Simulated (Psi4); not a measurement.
# M06-L/aug-cc-pVDZ (sweep point 4) run of OF2 (oxygen difluoride)

Aim: the vertical ionisation energy of OF2 (oxygen difluoride) at M06-L/aug-cc-pVDZ (sweep point 4), from 2 runs. 

The results are computed with Psi4 1.11.

**What is known from experiment.**

Oxygen difluoride, F₂O: measured properties of the free molecule

Oxygen difluoride is a bent molecule of C₂ᵥ symmetry, in which two equal single bonds join the fluorine atoms to a central oxygen that keeps two lone pairs. All values here are for the gas and come from reference works.

Microwave spectroscopy gives an equilibrium O–F distance of 1.4053 Å and an equilibrium F–O–F angle of 103.07° [6]. Another compilation lists 1.42 Å [5], an older value that is too long by about 0.015 Å. The angle hardly changes between compilations: 103.1° for the effective r₀ structure [4] and 103.2° [5].

Because the two fluorine atoms lie close to the axis of least inertia, the molecule is a near-prolate asymmetric top. Its rotational constants in the ground vibrational level are A₀ = 1.961 cm⁻¹, B₀ = 0.363 cm⁻¹ and C₀ = 0.306 cm⁻¹ [4].

Although the bonds are polar, the total dipole moment is small, listed as 0.297 D [7] and 0.30 D [8]. A further entry of 0.2 D [5] is old and coarse, and is too low.

The bonds are weak, and the molecule lies slightly above its elements in enthalpy. The formation enthalpy of the ideal gas at 0 K is 6.40 ± 0.38 kcal/mol [3]. The standard enthalpy of formation is given as 24.7 kJ/mol [1], or about 5.9 kcal/mol; an older compiled value at 298.15 K is 5.5 kcal/mol [2], which is somewhat low. The step from 6.40 to 5.9 kcal/mol is about what the heat contents of the molecule and its elements require between 0 K and room temperature. Zero-point energy matters here: it raises the 0 K formation enthalpy by roughly 0.7 kcal/mol over the static reaction energy, which is more than the quoted uncertainty.

Sources

[1] a printed reference work, on thermochemical data of elements and inorganic compounds
[2] a printed reference work, on heats and free energies of formation, inorganic compounds
[3] a printed reference work, on enthalpies of formation of small gas molecules
[4] a printed reference work, on rotational constants and geometry of small molecules
[5] a printed reference work, on dipole moments and bond data of small molecules
[6] a printed reference work, on gas-phase molecular structures of inorganic molecules
[7] a printed reference work, on dielectric and surface properties of inorganic substances
[8] a printed reference work, on bond lengths and dipole moments of small molecules

The runs below aren't set against these values.

**1. The structure to begin with**

OF2: 3 atoms, total charge 0, spin state singlet. SMILES: `FOF`. Geometry: relaxed at GFN2-xTB.

Bond lengths: F1–O2 1.366 Å, O2–F3 1.366 Å. Angles: F1–O2–F3 106.0°.

**2. The energy at M06-L/aug-cc-pVDZ (sweep point 4)**

File run.py:

```python
import psi4

psi4.set_memory(1600000000)
psi4.set_num_threads(1)
psi4.core.set_output_file('output.dat', False)

mol = psi4.geometry("""
F      1.80693722    -0.62461118     0.92766655
O      0.00137950     1.02971177     0.11351585
F     -1.80831672    -0.40510059    -1.04118240
units au
symmetry c1
""")

psi4.set_options({
    'basis': 'aug-cc-pVDZ',
    'puream': True,
    'scf_type': 'pk',
    'dft_radial_points': 99,
    'dft_spherical_points': 590,
})

e, wfn = psi4.energy("m06-l", return_wfn=True)
print('E =', round(e, 9))
```

Launch:

```console
$ python run.py
```

output.dat:

```text
[...]
  Running in c1 symmetry.
[...]
  Nuclear repulsion =   75.433387308923216
[...]
  Multiplicity = 1
[...]
  Nalpha       = 13
  Nbeta        = 13
[...]
    Number of basis functions: 69
[...]
   @RKS iter   1:  -274.64428710108689   -2.51090e-01   3.93383e-03 DIIS/ADIIS
[...]
   @RKS iter   9:  -274.66527813228890   -2.72496e-09   3.64678e-08 DIIS
[...]
    Orbital Energies [Eh]
    ---------------------
    Doubly Occupied:
       1A    -24.611477     2A    -24.611287     3A    -19.199383
       4A     -1.345349     5A     -1.233056     6A     -0.921320
       7A     -0.609670     8A     -0.548818     9A     -0.516227
      10A     -0.424726    11A     -0.414921    12A     -0.412514
      13A     -0.286729
[...]
  @RKS Final Energy:  -274.66527813228890
   => Energetics <=
    Nuclear Repulsion Energy =             75.4333873089232156
    One-Electron Energy =                -531.0499272213497761
    Two-Electron Energy =                 210.2256271008859585
    DFT Exchange-Correlation Energy =     -29.2743653207482843
    Empirical Dispersion Energy =           0.0000000000000000
    VV10 Nonlocal Energy =                  0.0000000000000000
    Total Energy =                       -274.6652781322889041
[...]
 Multipole Moments:
 ------------------------------------------------------------------------------------
     Multipole            Electronic (a.u.)      Nuclear  (a.u.)        Total (a.u.)
 ------------------------------------------------------------------------------------
 L = 1.  Multiply by 2.5417464519 to convert [e a0] to [Debye]
 Dipole X            :         -0.0197175            0.0249991            0.0052816
 Dipole Y            :         -0.3815557            0.4617161            0.0801604
 Dipole Z            :          0.0000000           -0.0000000            0.0000000
 Magnitude           :                                                    0.0803342
[...]
```

On the terminal:

```text
E = -274.665278132
```

Run time: 8.1 s. Hardware: 1 thread of Intel Xeon Platinum 8488C (Sapphire Rapids), shared host; peak memory 1.1 GiB.

**3. The doublet cation, same level**

File calc.py:

```python
import psi4

psi4.set_memory(1600000000)
psi4.set_num_threads(1)
psi4.core.set_output_file('run.log', False)

geom = psi4.geometry("""
1 2
F      1.80693722    -0.62461118     0.92766655
O      0.00137950     1.02971177     0.11351585
F     -1.80831672    -0.40510059    -1.04118240
units bohr
symmetry c1
""")

psi4.set_options({
    'reference': 'uks',
    'puream': True,
    'scf_type': 'pk',
    'dft_radial_points': 99,
    'dft_spherical_points': 590,
    'maxiter': 150,
})

e_tot = psi4.energy("m06-l/aug-cc-pVDZ", molecule=geom)
print(f'm06-l/aug-cc-pVDZ energy: {e_tot:.10f} Eh')
```

Launch:

```console
$ python calc.py
```

run.log:

```text
[...]
  Running in c1 symmetry.
[...]
  Nuclear repulsion =   75.433387308923216
[...]
  Multiplicity = 2
[...]
  Nalpha       = 13
  Nbeta        = 12
[...]
    Number of basis functions: 69
[...]
   @UKS iter   1:  -274.11564682041211    2.77550e-01   6.62256e-03 DIIS/ADIIS
[...]
   @UKS iter  10:  -274.19506380140882   -2.15482e-08   5.07979e-07 DIIS
[...]
   @S^2 Observed:                7.539956822E-01
[...]
    Orbital Energies [Eh]
    ---------------------
    Alpha Occupied:
       1A    -25.031261     2A    -25.031006     3A    -19.693332
       4A     -1.756904     5A     -1.623801     6A     -1.343595
       7A     -1.008297     8A     -0.949774     9A     -0.945042
      10A     -0.819950    11A     -0.798266    12A     -0.788372
      13A     -0.730638
    Alpha Virtual:
      14A     -0.529467    15A     -0.486824    16A     -0.164472
      17A     -0.118347    18A     -0.114063    19A     -0.112010
      20A     -0.032584    21A     -0.025412    22A     -0.022552
      23A     -0.007916    24A     -0.006478    25A      0.065628
[...]
  @UKS Final Energy:  -274.19506380140882
   => Energetics <=
    Nuclear Repulsion Energy =             75.4333873089232156
    One-Electron Energy =                -520.6605152763858086
    Two-Electron Energy =                 199.7926893861721851
    DFT Exchange-Correlation Energy =     -28.7606252201184205
    Empirical Dispersion Energy =           0.0000000000000000
    VV10 Nonlocal Energy =                  0.0000000000000000
    Total Energy =                       -274.1950638014088213
[...]
 Multipole Moments:
 ------------------------------------------------------------------------------------
     Multipole            Electronic (a.u.)      Nuclear  (a.u.)        Total (a.u.)
 ------------------------------------------------------------------------------------
 L = 1.  Multiply by 2.5417464519 to convert [e a0] to [Debye]
 Dipole X            :         -0.0104436            0.0249991            0.0145555
 Dipole Y            :         -0.2077338            0.4617161            0.2539823
 Dipole Z            :          0.0000000           -0.0000000            0.0000000
 Magnitude           :                                                    0.2543991
[...]
```

On the terminal:

```text
m06-l/aug-cc-pVDZ energy: -274.1950638014 Eh
```

Run time: 12 s. Hardware: 1 thread of Intel Xeon Platinum 8488C (Sapphire Rapids), shared host; peak memory 1.1 GiB.

**4. Summary of results**

Level: M06-L/aug-cc-pVDZ (sweep point 4).

```
                                          quantity          value
                         singlet OF2: total energy  -274.66528 Eh
                        singlet OF2: dipole moment         0.20 D
                          singlet OF2: HOMO energy       -7.80 eV
                          singlet OF2: LUMO energy       -3.18 eV
                        singlet OF2: HOMO–LUMO gap        4.62 eV
                      doublet cation: total energy  -274.19506 Eh
doublet cation: HOMO energy (highest over α and β)      -19.88 eV
 doublet cation: LUMO energy (lowest over α and β)      -17.69 eV
                              doublet cation: ⟨S²⟩          0.754
vertical ionisation energy (to the doublet cation)      12.795 eV
```

The vertical ionisation energy comes to 12.80 eV (295 kcal/mol). The negative HOMO energy of the first species, 7.80 eV, lies 4.99 eV below that difference.
